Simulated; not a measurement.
**S2O (Disulfur monoxide): levels of theory compared**

Aim: a comparison of 6 runs (HF/STO-3G, BHLYP/STO-3G, CAM-B3LYP/STO-3G, HSE06/STO-3G, r2SCAN/STO-3G, MP2/STO-3G) of S2O (Disulfur monoxide). 

Program for the calculation: unnamed code.

53 further runs of the same task are left out: 20 that didn't finish, 33 set aside as unsound or not needed.

**What is known from experiment.**

The species is the bent gas-phase molecule with the atom order S–S–O; all the values are compiled ones from reference works. Its geometry comes from infrared and microwave spectroscopy and is given under several definitions of structure, which treat zero-point vibration differently and so need not coincide. The S–O distance is 1.45621 ± 0.00013 Å as the equilibrium value r_e, 1.4554 ± 0.0003 Å in the mass-dependent structure r_m^ρ, 1.4586 ± 0.0019 Å in the substitution structure r_s and 1.457 ± 0.015 Å in the effective structure r_0 [4]. These span about 0.003 Å, and the gap of 0.0008 Å between r_e and r_m^ρ exceeds their combined uncertainties. For comparison with a computed energy minimum, r_e is the appropriate S–O distance, since the other three are not defined at the minimum. The S–S distance is 1.8840 ± 0.0002 Å (r_m^ρ), 1.8852 ± 0.0022 Å (r_s) and 1.887 ± 0.012 Å (r_0) [4], three values that agree within their uncertainties. Of these, r_m^ρ is designed to approximate the equilibrium distance most closely, but the S–O results show that it can depart from r_e by more than its quoted error. The S–S–O angle depends little on the definition: it is 117.876 ± 0.004° at equilibrium, 117.89 ± 0.01° for r_m^ρ, 117.91 ± 0.17° for r_s and 118.01 ± 0.43° for r_0 [4], while another compilation gives an r_0 angle of 118° [3].

The rotational constants from rotational spectroscopy, in the A-reduction, are A = 41915.44 MHz, B = 5059.1 MHz and C = 4507.16 MHz [6]. A second compilation lists A₀ = 1.398 cm⁻¹, B₀ = 0.169 cm⁻¹ and C₀ = 0.150 cm⁻¹ for the ground vibrational level [3], and the two sets agree after conversion of units, to the digits given. With B and C close together and A much larger, the molecule is a near-prolate asymmetric top. The total electric dipole moment is 1.47 D [5]. The first ionisation energy of the SSO isomer is 10.584 ± 0.005 eV [2]. The enthalpy of formation of the ideal gas from the elements at 0 K is −12.75 ± 0.25 kcal/mol [1]. This enthalpy includes the molecule's zero-point energy, roughly 3 kcal/mol, which has to be added to a static electronic energy, with the corresponding terms for the elements, before the two are compared.

Sources

[1] a printed reference work, on enthalpies of formation of small gas molecules
[2] a printed reference work, on ionisation energies of gas-phase atoms and small molecules
[3] a printed reference work, on rotational constants and geometry of small molecules
[4] a printed reference work, on Structures of small inorganic molecules from spectroscopy
[5] a printed reference work, on electric dipole moments of small molecules
[6] a printed reference work, on rotational and centrifugal distortion constants of asymmetric rotors

This is context; the session makes no direct comparison.

## (1) The system as given

The species is S2O (3 atoms), meant as a singlet with charge 0. As SMILES, `O=S=S`. The S3–S2 distance was set to 3.819 Å, away from the relaxed value. At this shape a bond of the SMILES string is far longer than usual.

Bond lengths: O1–S2 1.448 Å.

## (2) A single-point energy at HF/STO-3G (run 1)

in.yaml

```yaml
basis:
  gaussian: {orbitals: STO-3G}
crystal:
  periodic: [false, false, false]
  atoms:
    - {symbol: O, position_ang: [1.981670, 1.970120, 1.284840]}
    - {symbol: S, position_ang: [2.109770, 0.564140, 0.961020]}
    - {symbol: S, position_ang: [-0.990830, -0.985060, -0.642420]}
hamiltonian: {xc: hf}
accuracy: high
```

Launch:

```sh
$ dft run in.yaml --threads 1 --pin off --max-ram 2610MiB --events-out events.jsonl --progress --plain --runs-dir runs
```

Standard output:

```text
Warning: RAYON_NUM_THREADS=1 ignored (pool sized by the plan → 1); use --threads N
Functional definition: HF
  name "HF"
  exchange = exact_x
  correlation = 0
367 factors; integrals over basis functions are off by at most 2.6e-8 eV
mean field evaluation 1: about -23364.9280 eV, gradient 1.6e1 eV
mean field evaluation 2: about -23364.9353 eV, gradient 1.6e1 eV
mean field evaluation 4: about -23356.0177 eV, gradient 6.4e1 eV
mean field evaluation 8: about -23399.3773 eV, gradient 1.9e0 eV
mean field evaluation 16: about -23399.3959 eV, gradient 1.3e-8 eV
mean field evaluation 32: about -23399.3859 eV, gradient 3.2e-2 eV
mean field evaluation 64: about -23399.3752 eV, gradient 4.3e-2 eV
mean field evaluation 96: about -23399.4001 eV, gradient 1.3e-4 eV
mean field evaluation 128: about -23399.3634 eV, gradient 1.1e-1 eV
mean field evaluation 160: about -23399.3799 eV, gradient 4.1e-2 eV
mean field evaluation 192: about -23382.2058 eV, gradient 3.0e1 eV
mean field evaluation 224: about -23399.3483 eV, gradient 1.0e-2 eV
mean field evaluation 256: about -23360.9529 eV, gradient 1.8e1 eV
mean field -23399.39593960 eV, -859.9119401001 hartree, gradient 3.0e-8 eV, S^2 0.000000; 9 other end points of the search recorded, 0 dependent functions left out
reference -23399.39593960 eV, -859.9119401001 hartree; 20, 20 occupied and 3, 3 virtual orbitals, 367 factors
Total energy: -23399.39593960 eV, -859.9119401001 hartree
```

It took 0.56 s on 1 thread of Arm Neoverse V1, shared host.

## (3) The energy at BHLYP/STO-3G (run 2)

job.yaml

```yaml
crystal:
  periodic: [false, false, false]
  atoms:
    - {symbol: O, position_ang: [1.981670, 1.970120, 1.284840]}
    - {symbol: S, position_ang: [2.109770, 0.564140, 0.961020]}
    - {symbol: S, position_ang: [-0.990830, -0.985060, -0.642420]}
basis:
  gaussian: {orbitals: STO-3G}
hamiltonian: {xc: {name: BHLYP}}
accuracy: high
```

Launch:

```sh
$ dft run job.yaml --threads 1 --pin off --max-ram 2610MiB --events-out events.jsonl --progress --plain --runs-dir runs
```

Standard output:

```text
Warning: RAYON_NUM_THREADS=1 ignored (pool sized by the plan → 1); use --threads N
Functional definition: BHLYP
  name "BHLYP"
  parameter a = 0.5
  exchange = (1 - a)*b88_x + a*exact_x
  correlation = lyp_c
367 factors; integrals over basis functions are off by at most 2.6e-8 eV
mean field evaluation 1: about -23406.3661 eV, gradient 2.0e1 eV
mean field evaluation 2: about -23258.3268 eV, gradient 2.9e1 eV
mean field evaluation 4: about -23400.0236 eV, gradient 1.5e1 eV
mean field evaluation 8: about -23440.0490 eV, gradient 5.0e0 eV
mean field evaluation 16: about -23440.1956 eV, gradient 4.9e-2 eV
mean field evaluation 32: about -23440.2031 eV, gradient 1.6e-1 eV
mean field evaluation 64: about -23440.2184 eV, gradient 2.6e-2 eV
mean field -23440.21865349 eV, -861.4121471650 hartree, gradient 8.2e-9 eV, S^2 0.000000; 7 other end points of the search recorded, 0 dependent functions left out
reference -23440.21867144 eV, -861.4121478247 hartree; 20, 20 occupied and 3, 3 virtual orbitals, 367 factors
Total energy: -23440.21867144 eV, -861.4121478247 hartree
```

Wall time 7.8 s (1 thread of Arm Neoverse V1, shared host); peak memory 0.093 GiB.

Runs 3 to 5 aren't shown in full; the table further down has their settings and results.

## (4) The energy at MP2/STO-3G (run 6)

input.yaml

```yaml
crystal:
  periodic: [false, false, false]
  atoms:
    - symbol: O
      position_ang: [1.981670, 1.970120, 1.284840]
    - symbol: S
      position_ang: [2.109770, 0.564140, 0.961020]
    - symbol: S
      position_ang: [-0.990830, -0.985060, -0.642420]
basis:
  gaussian: {orbitals: STO-3G}
correlation: {method: mp2, frozen_orbitals: {O: 1, S: 5}}
accuracy: high
```

Launch:

```sh
$ dft run input.yaml --threads 1 --pin off --max-ram 2610MiB --events-out events.jsonl --progress --plain --runs-dir runs
```

Standard output, shortened:

```text
Warning: RAYON_NUM_THREADS=1 ignored (pool sized by the plan → 1); use --threads N
Functional definition: HF
  name "HF"
[...]
367 factors; integrals over basis functions are off by at most 2.6e-8 eV
[...]
mean field -23399.39593960 eV, -859.9119401001 hartree, gradient 3.0e-8 eV, S^2 0.000000; 19 other end points of the search recorded, 0 dependent functions left out; unrestricted orbitals would lower it
[...]
unrestricted determinant -23402.54907540 eV, -860.0278157036 hartree, S^2 2.0020
11 core orbitals not correlated: weight in the atoms' cores, before any rotation towards them, 1.000 or more for the frozen orbitals, at most 0.000 for the correlated occupied ones
reference -23399.39593960 eV, -859.9119401001 hartree; 9, 9 occupied and 3, 3 virtual orbitals, 367 factors
second order -2.93245320 eV of doubles, -0.00000000 eV of singles
WARN: the method's energy lies above the unrestricted determinant's, so it is not that of the lowest state
Total energy: -23402.32839280 eV, -860.0197057675 hartree
```

It took 1.4 s on 1 thread of Arm Neoverse V1, shared host.

## (5) Overview of the runs

```csv
run,level,frozen core orbitals,energy (Eh),wall time
1,HF/STO-3G,–,-859.911940,0.56 s
2,BHLYP/STO-3G,–,-861.412148,7.8 s
3,CAM-B3LYP/STO-3G,–,-861.356037,7.2 s
4,HSE06/STO-3G,–,-861.071283,14 s
5,r2SCAN/STO-3G,–,-861.397601,22 s
6,MP2/STO-3G,11,-860.019706,1.4 s
```

## (6) What came out

```
                                           quantity          value
                                run 6: total energy  -860.01971 Eh
run 6: correlation energy (11 core orbitals frozen)     -107.8 mEh
```

**Reading.** Totals of different functionals can't be ranked against each other. In run 6 the log says that unrestricted orbitals would lower the reference, so the values rest on an unstable closed-shell determinant (other closed-shell runs at this shape may share the fault). In runs 1, 2, 3, 4, 5, 6 the basis is minimal, so the values are rough. In runs 1, 2, 3, 4, 5, 6 a closed-shell determinant meets a far-stretched bond, which it describes badly. All runs together took 53 s, the longest 22 s.
